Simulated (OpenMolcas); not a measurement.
# Li2 (SMILES [Li][Li]), step by step

We compute a series of 9 runs (HF/6-31G, CASSCF(2,8)/6-31G, CASPT2(2,8)/6-31G, CASPT2[IPEA 0](2,8)/6-31G, SC-NEVPT2(2,8)/6-31G, PC-NEVPT2(2,8)/6-31G, MC-PDFT[tPBE](2,8)/6-31G, MRCI(2,8)/6-31G, and more) of Li2. 

Program for the calculation: OpenMolcas 26.06.

**What is known from experiment.**

Li₂ (dilithium), free molecule: measured properties

In its X ¹Σg⁺ ground state, gas-phase Li₂ is held together by a single long, weak σ bond formed mainly from the two 2s electrons, and the values that follow, all from reference works, describe that bond and the response of its electrons.

The equilibrium bond length is given as 2.673 Å [10], 2.672 Å [7] and 2.67 Å [9], from spectroscopy. The rotational constant Bₑ is 0.6726 cm⁻¹ [10] or 0.672 cm⁻¹ [9], and a further work gives B as 0.67 cm⁻¹ [11]. Taken with the bond length, these constants correspond to ⁷Li₂; for ⁶Li₂ the same bond length would give a Bₑ about 17% larger.

The harmonic stretching wavenumber is 351.4 cm⁻¹ [9] or, rounded, 351 cm⁻¹ [8]. The 351.3 cm⁻¹ given for the Li–Li stretch [7] is also the harmonic constant, not the observed fundamental, and matches these. The harmonic constant is the one to set beside a calculated harmonic frequency, with the mass of ⁷Li used for both atoms.

The weakness of the bond shows in its dissociation energy. Spectroscopic data give D₀, counted from the ground vibrational level, as 8342 cm⁻¹ [5], or about 100 kJ/mol. Another compiled value is 101.0 ± 1.2 kJ/mol [6], and a third, 105 kJ/mol [4], is somewhat above the usual D₀. For comparison with calculation, D₀ is the best defined of the three, but it already includes the zero-point energy: the depth of the potential well, Dₑ, is larger by about 2 kJ/mol.

Removing one electron from the dimer takes 5.1127 ± 0.0003 eV [2], in agreement with a compiled 5.11 eV [1]. A lower figure of 4.96 eV [3] is an old value, about 0.15 eV below the other two, and is not a sound reference.

The diffuse bonding electrons also make the molecule highly polarizable. The average static dipole polarizability is 34 × 10⁻²⁴ cm³ [12], an older value, to be compared with one third of the trace of the calculated tensor.

Sources

[1] a printed reference work, on ionic radii, ionisation potentials and electron affinities
[2] a printed reference work, on gas-phase ionization energies and ion heats of formation
[3] a printed reference work, on Hartree-Fock wave functions of diatomic molecules
[4] a printed reference work, on bond dissociation and ionization energies of small molecules
[5] a printed reference work, on spectroscopic constants of ground-state diatomic molecules
[6] a printed reference work, on dissociation energies of small intermetallic molecules
[7] a printed reference work, on molecular spectroscopy data for small molecules
[8] a printed reference work, on vibrational spectra of diatomic molecules
[9] a printed reference work, on molecular orbitals and spectroscopic parameters of dimers
[10] a printed reference work, on spectroscopic constants of diatomic molecules
[11] a printed reference work, on rotational energy levels and spectroscopy of linear molecules
[12] a printed reference work, on average electric dipole polarizabilities of molecules

The runs below aren't set against these values.

## (1) The system as given

Li2 has 2 atoms, charge 0, and is taken as a singlet. SMILES: `[Li][Li]`. The Li1–Li2 distance was set to 6.682 Å, away from the relaxed value.

## (2) The energy at HF/6-31G (run 1)

input.xyz reads:

```xyz
2

Li     0.000000     0.000000    -4.009300
Li     0.000000     0.000000     2.672900
```

step1.inp reads:

```
>>> EXPORT MOLCAS_PRINT=2

&GATEWAY
  BasLib = $CurrDir
  Coord = input.xyz
  Basis = 6-31G
  Group = NoSym

&SEWARD

&SCF
  PrOrbitals = 1 1
```

The basis set 6-31G is read from a file made from the Basis Set Exchange's data (not shown).

Command:

```sh
$ export MOLCAS_MEM=1860
$ pymolcas step1.inp > step1.log
```

Output, cut to the lines that bear on the results:

```text
--- Start Module: gateway ---
[...]
--- Stop Module: gateway /rc=_RC_ALL_IS_WELL_ ---
--- Start Module: seward ---
[...]
      Basis functions           18
--- Stop Module: seward /rc=_RC_ALL_IS_WELL_ ---
--- Start Module: scf ---
[...]
       Convergence after   7 Iterations
[...]
::    Total SCF energy                                -14.7980201875
[...]
      Total spin, S                                     0.0000000000
[...]
      Total electronic charge=    6.000000
      Total            charge=   -0.000000
[...]
      Dipole Moment (debye):
      Origin of the operator (angstrom)=    0.0000    0.0000   -0.6682
                   X= -5.1358E-16               Y=  2.5032E-16               Z=  6.2563E-12           Total=  6.2563E-12
      Quadrupole Moment (debye*angstrom):
[...]
--- Stop Module: scf /rc=_RC_ALL_IS_WELL_ ---
[...]
```

It took 1.5 s on 1 thread of Arm Neoverse V1, shared host; peak memory 0.37 GiB.

## (3) The energy at CASSCF(2,8)/6-31G (run 2)

input.xyz is that of step 2.

step2.input reads:

```
&GATEWAY
 BasLib = $CurrDir
 Coord = input.xyz
 Basis = 6-31G
 Group = NoSym

&SEWARD

&RASSCF
 FileOrb = $CurrDir/step1.ScfOrb
 Spin = 1
 Nactel = 2 0 0
 Inactive = 2
 Ras2 = 8
 OrbListing = Nothing
```

The basis set 6-31G is read from a file made from the Basis Set Exchange's data (not shown).

Command:

```sh
$ export MOLCAS_MEM=1860
$ pymolcas step2.input > step2.log
```

Output, cut to the lines that bear on the results:

```text
--- Start Module: gateway ---
[...]
--- Stop Module: gateway /rc=_RC_ALL_IS_WELL_ ---
--- Start Module: seward ---
[...]
      Basis functions           18
--- Stop Module: seward /rc=_RC_ALL_IS_WELL_ ---
--- Start Module: rasscf ---
[...]
      Number of active orbitals                  8
[...]
      Spin quantum number                      0.0
[...]
      Active orbitals                            8
[...]
      Number of CSFs                            36
[...]
      Number of root(s) required                 1
[...]
      Convergence after 25 iterations
[...]
      printout of CI-coefficients larger than  0.05 for root  1
      energy=     -14.863024
      conf/sym  11111111     Coeff  Weight
             1  20000000  -0.74930 0.56144
             3  02000000   0.66041 0.43615
      Natural orbitals and occupation numbers for root  1
      sym 1:   1.122887   0.872290   0.002763   0.000727   0.000727   0.000114   0.000114   0.000379
      ************************************************************************************************************************
      *                                                    Final results                                                     *
[...]
::    RASSCF root number  1 Total energy:    -14.86302444
[...]
      Total electronic charge=    6.000000
      Total            charge=   -0.000000
[...]
      Dipole Moment (debye):
      Origin of the operator (angstrom)=    0.0000    0.0000   -0.6682
                   X= -8.7046E-09               Y= -2.5677E-10               Z=  8.3508E-11           Total=  8.7088E-09
      Quadrupole Moment (debye*angstrom):
[...]
--- Stop Module: rasscf /rc=_RC_ALL_IS_WELL_ ---
[...]
```

Run time: 2 s. Hardware: 1 thread of Arm Neoverse V1, shared host; peak memory 0.37 GiB.

Runs 3 to 8 aren't shown in full; the table further down has their settings and results.

## (4) A single-point energy at MRACPF(2,8)/6-31G (run 9)

input.xyz is that of step 3.

step9.inp reads:

```
>>> EXPORT MOLCAS_PRINT=2

&GATEWAY
 BASLIB=$CurrDir
 COORD=input.xyz
 BASIS=6-31G
 GROUP=NoSym

&SEWARD

&RASSCF
 FILEORB=$CurrDir/step2.RasOrb
 SPIN=1
 NACTEL=2 0 0
 INACTIVE=2
 RAS2=8
 ORBLISTING=Nothing

&MOTRA
 LUMORB
 FROZEN=0

&GUGA
 ELECTRONS=6
 SPIN=1
 INACTIVE=2
 ACTIVE=8
 CIALL=1

&MRCI
 ACPF
```

The basis set 6-31G is read from a file made from the Basis Set Exchange's data (not shown).

Command:

```sh
$ export MOLCAS_MEM=1860
$ pymolcas step9.inp > step9.log
```

Output, cut to the lines that bear on the results:

```text
--- Start Module: gateway ---
[...]
--- Stop Module: gateway /rc=_RC_ALL_IS_WELL_ ---
[...]
      Basis functions           18
[...]
      Number of active orbitals                  8
[...]
      Spin quantum number                      0.0
[...]
      Active orbitals                            8
[...]
      Number of CSFs                            36
[...]
      Number of root(s) required                 1
[...]
      Convergence after  4 iterations
[...]
      printout of CI-coefficients larger than  0.05 for root  1
      energy=     -14.863024
      conf/sym  11111111     Coeff  Weight
             1  20000000  -0.74929 0.56144
             3  02000000   0.66041 0.43615
      Natural orbitals and occupation numbers for root  1
      sym 1:   1.122885   0.872291   0.002763   0.000727   0.000727   0.000114   0.000114   0.000379
      ************************************************************************************************************************
      *                                                    Final results                                                     *
[...]
::    RASSCF root number  1 Total energy:    -14.86302444
[...]
      Dipole Moment (debye):
      Origin of the operator (angstrom)=    0.0000    0.0000   -0.6682
                   X= -5.1843E-09               Y= -1.5718E-10               Z=  2.8001E-11           Total=  5.1867E-09
      Quadrupole Moment (debye*angstrom):
[...]
      *** WARNING: Default frozen orbitals is overwritten by user input.
      *** Default values:   2
[...]
--- Start Module: guga ---
[...]
--- Stop Module: guga /rc=_RC_ALL_IS_WELL_ ---
--- Start Module: mrci ---
[...]
       USE THE DEFAULT ACPF G-VALUE GFAC=  0.33333333333333331
[...]
    MR ACPF CALCULATION.
[...]
            REFERENCE CI ENERGY:   -14.86302444
[...]
        ACPF CORRELATION ENERGY:    -0.00065210
                    ACPF ENERGY:   -14.86367654
[...]
      Total electronic charge=    6.000000
      Total            charge=    0.000000
[...]
  ACPF State   1     Total energy:    -14.86367654
[...]
--- Stop Module: mrci /rc=_RC_ALL_IS_WELL_ ---
[...]
```

Run time: 2.3 s. Hardware: 1 thread of Arm Neoverse V1, shared host; peak memory 0.37 GiB.

## (5) Overview of the runs

```
run                      level   active rule  inactive  energy (Eh)  dipole moment (D) of the reference  wall time
  1                   HF/6-31G             –         –   -14.798020                                0.00      1.5 s
  2          CASSCF(2,8)/6-31G  full valence         2   -14.863024                                0.00        2 s
  3          CASPT2(2,8)/6-31G  full valence         2   -14.863605                                0.00      1.9 s
  4  CASPT2[IPEA 0](2,8)/6-31G  full valence         2   -14.863620                                0.00      1.9 s
  5       SC-NEVPT2(2,8)/6-31G  full valence         2   -14.863628                                0.00      2.6 s
  6       PC-NEVPT2(2,8)/6-31G  full valence         2   -14.863628                                0.00      2.6 s
  7   MC-PDFT[tPBE](2,8)/6-31G  full valence         2   -14.921530                                0.00      1.9 s
  8            MRCI(2,8)/6-31G  full valence         2   -14.863676                                0.00      2.2 s
  9          MRACPF(2,8)/6-31G  full valence         2   -14.863677                                0.00      2.3 s
```

## (6) Results

```
                                                quantity         value
                  run 9, MRACPF(2,8)/6-31G: total energy  -14.86368 Eh
run 9, MRACPF(2,8)/6-31G: dipole moment (CASSCF density)        0.00 D
```

In words: Below the HF energy at the same shape and in the same basis (6-31G): CASSCF(2,8) -65.0 mEh; CASPT2(2,8) -65.6 mEh; CASPT2[IPEA 0](2,8) -65.6 mEh; SC-NEVPT2(2,8) -65.6 mEh; PC-NEVPT2(2,8) -65.6 mEh; MRCI(2,8) -65.7 mEh. Active-space methods hold only the correlation inside their space unless a perturbation or CI step follows. All runs together took 19 s, the longest 2.6 s.
